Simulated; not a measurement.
**CaO: the cell at several levels of theory**

How does the equilibrium cell of CaO built on the rocksalt prototype depend on the functional? It is relaxed with PBE and r2SCAN.

Code: an electronic-structure code. PAW datasets, plane waves, zero pressure. Calculated at 0 K for a non-magnetic cell.

## (1) The system as given

This is the cell as the run starts from it, not yet at rest; its lengths are not the crystal's.

It is cubic, Fm-3m (No. 225); a = 4.709 Å in the conventional setting, 13.05 Å³ an atom. Near Ca stand 6 O at 2.35 Å; near O stand 6 Ca at 2.35 Å.

Structure file:

```
CELL_PARAMETERS angstrom
0.00000 2.35443 2.35443
2.35443 0.00000 2.35443
2.35443 2.35443 0.00000
ATOMIC_POSITIONS crystal
Ca 0.00000 0.00000 0.00000
O 0.50000 0.50000 0.50000
```

## (2) Relaxation with PBE

input.yaml

```yaml
crystal:
  lattice:
    - [0.0, 2.354428, 2.354428]
    - [2.354428, 0.0, 2.354428]
    - [2.354428, 2.354428, 0.0]
  atoms:
    - { symbol: Ca, position: [0.0, 0.0, 0.0] }
    - { symbol: O, position: [0.5, 0.5, 0.5] }
kpoints:
  mp_grid: { grid: [8, 8, 8] }
hamiltonian:
  xc: pbe
scf:
  occupations: { method: fermi_dirac, width: 0.02 }
relax:
  f_tol: 0.005
  cell: {}
output:
  write_density: true
  write_potential: true
  elf: true
  volumetric_format: npy
```

Launch:

```bash
$ dft run input.yaml --threads 2 --pin off --max-ram 2211MiB --backend cpu --events-out ev --progress --plain --runs-dir out
```

Further steps of the session: r2SCAN: cell and atoms.

**Question.** What will these runs give? Wanted: for each run, a; volume; space group; SCF geometries.

**Answer**, as computed:

```
 level  a (Å)  volume (Å³/atom)  space group  SCF geometries
   PBE  4.830            14.088        Fm-3m               7
r2SCAN  4.795            13.782        Fm-3m               4
```

What this shows: The first relaxation changed the volume by +7.9 % from the start. The volume runs from r2SCAN (least) to PBE (most), a spread of 2.2 %, or 0.7 % in length if all axes shared it alike. A measured a is 4.8105 Å (a printed reference work, textbook); the misses are PBE +0.4 %, r2SCAN -0.3 %. The calculation is for a static lattice, without the thermal expansion and zero-point motion that a measured cell holds.

**Sources of the measured values.**

A printed reference work, textbook reports, for a bulk crystal of CaO: lattice constant a 4.8105 Å.

Wall-clock times with 2 atoms in the input: PBE relaxation, 4.9 s; r2SCAN relaxation, 6.5 s. They ran on 2 threads of Arm Neoverse N1. The times give a sense of scale, and aren't a controlled comparison. The hosts were shared, and the program was a development build.
